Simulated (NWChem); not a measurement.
# PH (SMILES [PH]) at 5 levels

Wanted: a comparison of 5 runs (UHF/STO-3G, UHF/6-311+G**, UB3LYP/6-31G*, UCCSD(T)/6-31G**) of PH. 

Program for the calculation: NWChem 7.3.0.

19 further runs of the same task are left out: 19 set aside as unsound or not needed. Runs told in other sessions of the task aren't counted.

**What is known from experiment.**

The values here are for the free PH radical in the gas phase and its deuterated form PD, all taken from reference works. For the X ³Σ⁻ ground state, an equilibrium P–H bond length of 1.422 Å is tabulated [2]. Rotational analysis of the emission bands of ³¹P²H gives r₀ = 1.429 Å in the same state and 1.461 Å in the excited A ³Π state [3], so the bond lengthens by 0.032 Å on excitation. The r₀ values are effective lengths for the lowest vibrational level and include zero-point motion, which makes them longer than the equilibrium length by roughly 0.01 Å.

The rotational constants B₀, from the electronic emission spectrum, are 8.412 cm⁻¹ (X ³Σ⁻) and 8.025 cm⁻¹ (A ³Π) for ³¹P¹H, and 4.363 and 4.175 cm⁻¹ for the same two states of ³¹P²H [3]. Deuteration nearly halves B₀ because it almost doubles the reduced mass, while the drop from X to A in both isotopologues reflects the longer bond of the excited state. These constants also refer to the lowest vibrational level, and so lie slightly below the equilibrium constants.

The harmonic frequency ωₑ of the ground state is tabulated as 2380 cm⁻¹ [2], but this is an old value, and later measurements give about 2365 cm⁻¹. The electron affinity of the neutral radical is 1.03 eV [1].

Sources

[1] a printed reference work, on molecular dipole moments, polarizabilities and electron affinities
[2] a printed reference work, on ab initio calculations of small molecule properties
[3] a printed reference work, on spectroscopic constants of diatomic molecules

This is context; the session makes no direct comparison.

## (1) The structure to begin with

PH has 2 atoms, charge 0, and is taken as a triplet. SMILES: `[PH]`. Geometry: relaxed at PBE0-D4/def2-TZVP.

Bond lengths: P1–H2 1.428 Å.

## (2) Energy and gradient at UHF/STO-3G (run 1)

File hp.nw:

```
start hp
title "HP gradient"
memory total 2200 mb
charge 0

geometry units angstroms noautosym nocenter noautoz
  P     0.000000    0.000000   -0.014610
  H     0.000000    0.000000    1.413680
end

basis spherical bse
  P library STO-3G
  H library STO-3G
end

scf
  nopen 2
  uhf
  thresh 1e-08
  maxiter 80
end

task scf gradient
```

Started as:

```
nwchem hp.nw > hp.out
```

Standard output:

```text
[...]
  functions       =    10
[...]
  wavefunction    = UHF
[...]
         Total SCF energy =   -337.440954311433
      One electron energy =   -481.758919901474
      Two electron energy =    138.760509656726
 Nuclear repulsion energy =      5.557455933316
                       Sz =      1.0000
                 Sz(Sz+1) =      2.0000
                      S^2 =      2.0115
[...]
                         UHF ENERGY GRADIENTS
    atom               coordinates                        gradient
                 x          y          z           x          y          z
   1 P       0.000000   0.000000  -0.027609   -0.000000   0.000000  -0.017415
   2 H       0.000000   0.000000   2.671468    0.000000  -0.000000   0.017415
[...]
```

Wall time 0.87 s (1 thread of Intel Xeon Platinum 8175M at 2.50GHz (Skylake/Cascade Lake), shared host); peak memory 0.097 GiB.

## (3) Energy and forces at UHF/6-311+G(d,p) (run 2)

File hp.nw:

```
start hp
title "HP"
memory total 2200 mb
charge 0

geometry noautosym nocenter noautoz
  P     0.000000    0.000000   -0.014610
  H     0.000000    0.000000    1.413680
end

basis "ao basis" spherical bse
  * library 6-311+G**
end

scf
  nopen 2
  uhf
  thresh 1e-08
  maxiter 80
  print medium
end

task scf gradient
```

Started as:

```
nwchem hp.nw > hp.out
```

Standard output:

```text
[...]
  functions       =    36
[...]
  wavefunction    = UHF
[...]
         Total SCF energy =   -341.288005386063
      One electron energy =   -483.151968454669
      Two electron energy =    136.306507135290
 Nuclear repulsion energy =      5.557455933316
                       Sz =      1.0000
                 Sz(Sz+1) =      2.0000
                      S^2 =      2.0191
[...]
                         UHF ENERGY GRADIENTS
    atom               coordinates                        gradient
                 x          y          z           x          y          z
   1 P       0.000000   0.000000  -0.027609    0.000000   0.000000  -0.006195
   2 H       0.000000   0.000000   2.671468   -0.000000  -0.000000   0.006195
[...]
```

Wall time 3.3 s (1 thread of Intel Xeon Platinum 8175M at 2.50GHz (Skylake/Cascade Lake), shared host); peak memory 0.098 GiB.

Run 3 isn't shown in full; the table further down has it.

## (4) Energy and gradient at UB3LYP/6-31G(d) (Cartesian functions) (run 4)

File hp.nw:

```
start hp
memory 2200 mb

geometry noautosym nocenter noautoz
   P      0.000000     0.000000    -0.014610
   H      0.000000     0.000000     1.413680
end

basis cartesian
   * library 6-31G*
end

dft
   xc b3lyp
   mult 3
   grid xfine
   convergence energy 1e-08
   maxiter 100
   mulliken
   noprint "final vectors analysis"
end

task dft gradient
```

Started as:

```
nwchem hp.nw > hp.out
```

Standard output:

```text
[...]
          Wavefunction type:  spin polarized.
          No. of atoms     :     2
          No. of electrons :    16
[...]
          Charge           :     0
          Spin multiplicity:     3
[...]
          AO basis - number of functions:    21
[...]
              XC Information
              --------------
                         B3LYP Method XC Potential
                     Hartree-Fock (Exact) Exchange  0.200
                        Slater Exchange Functional  0.800 local
                    Becke 1988 Exchange Functional  0.720 non-local
              Lee-Yang-Parr Correlation Functional  0.810
                  VWN I RPA Correlation Functional  0.190 local
[...]
 d= 0,ls=0.0,diis     1   -341.8607592655 -3.47D+02  1.57D-02  3.80D-02     0.9
[...]
 d= 0,ls=0.0,diis     8   -341.8771438764 -8.46D-10  9.13D-07  3.80D-11     5.2
[...]
         Total DFT energy =     -341.877143876398
      One electron energy =     -483.228063430033
           Coulomb energy =      159.361079219186
    Exchange-Corr. energy =      -23.567615598866
 Nuclear repulsion energy =        5.557455933316
[...]
      Total Density - Mulliken Population Analysis
     ---------------------------------------------
    Atom       Charge   Shell Charges
 -----------   ------   -------------------------------------------------------
    1 P   15    14.99   2.00  1.99  5.97  1.40  2.09  0.60  0.97 -0.03
    2 H    1     1.01   0.51  0.50
[...]
      <S2> =      2.0048 (Exact =     2.0000)
[...]
  wavefunction    = open shell
                         DFT ENERGY GRADIENTS
    atom               coordinates                        gradient
                 x          y          z           x          y          z
   1 P       0.000000   0.000000  -0.027609    0.000000  -0.000000   0.003337
   2 H       0.000000   0.000000   2.671468   -0.000000   0.000000  -0.003337
[...]
```

It took 6.9 s on 1 thread of Intel Xeon Platinum 8175M at 2.50GHz (Skylake/Cascade Lake), shared host; peak memory 0.11 GiB.

## (5) A single-point energy at UCCSD(T)/6-31G(d,p) (spherical functions) (run 5)

File m1.nw:

```
start m1
memory stack 880 mb heap 220 mb global 1100 mb
charge 0
geometry units bohr noautosym nocenter noautoz
  P   0.00000000  0.00000000 -0.02760890
  H   0.00000000  0.00000000  2.67146803
end
basis spherical bse
  * library 6-31G**
end
scf
  triplet
  uhf
  thresh 1e-08
  maxiter 80
  noprint "final vectors analysis"
end
tce
  scf
  ccsd(t)
  freeze core 5
  maxiter 60
end
task tce energy
```

Started as:

```
nwchem m1.nw > m1.out
```

Standard output:

```text
[...]
  functions       =    23
[...]
  wavefunction    = UHF
[...]
         Total SCF energy =   -341.266099219778
      One electron energy =   -483.163992316189
      Two electron energy =    136.340437570310
 Nuclear repulsion energy =      5.557455526101
                       Sz =      1.0000
                 Sz(Sz+1) =      2.0000
                      S^2 =      2.0194
[...]
         Wavefunction type : Unrestricted Hartree-Fock
          No. of electrons :    16
[...]
         Spin multiplicity : triplet
[...]
 CCSD total energy / hartree       =      -341.361294742930909
[...]
 CCSD[T] total energy / hartree       =      -341.363105310536298
[...]
 CCSD(T) total energy / hartree       =      -341.363054417682122
[...]
```

It took 4.2 s on 1 thread of Intel Xeon Platinum 8175M at 2.50GHz (Skylake/Cascade Lake), shared host; peak memory 0.1 GiB.

## (6) All runs side by side

```
run                                   level  iteration cap  module  energy (Eh)  dipole moment (D) of the reference   ⟨S²⟩  largest force (eV/Å)  wall time
  1                              UHF/STO-3G             80     scf  -337.440954                                0.26  2.011                 0.896     0.87 s
  2                           UHF/6-311+G**             80     scf  -341.288005                                0.67  2.019                 0.319      3.3 s
  3     UB3LYP/6-31G* (spherical functions)            100     dft  -341.874539                                0.67  2.005                 0.167        6 s
  4     UB3LYP/6-31G* (Cartesian functions)            100     dft  -341.877144                                0.67  2.005                 0.172      6.9 s
  5  UCCSD(T)/6-31G** (spherical functions)             80     tce  -341.363054                                   –  2.019                     –      4.2 s
```

## (7) Summary of results

```
                                          quantity          value
                               run 5: total energy  -341.36305 Eh
run 5: correlation energy (5 core orbitals frozen)      -97.0 mEh
                             run 5: (T) correction      -1.76 mEh
          run 5: ⟨S²⟩ of the reference determinant          2.019
```

**Reading.** Over runs 1, 2, 3, 4 the dipole moment (its size) runs from 0.26 D (UHF/STO-3G) to 0.67 D (UHF/6-311+G**). In run 1 the basis is minimal, so the values are rough. All runs together took 21 s, the longest 6.9 s.
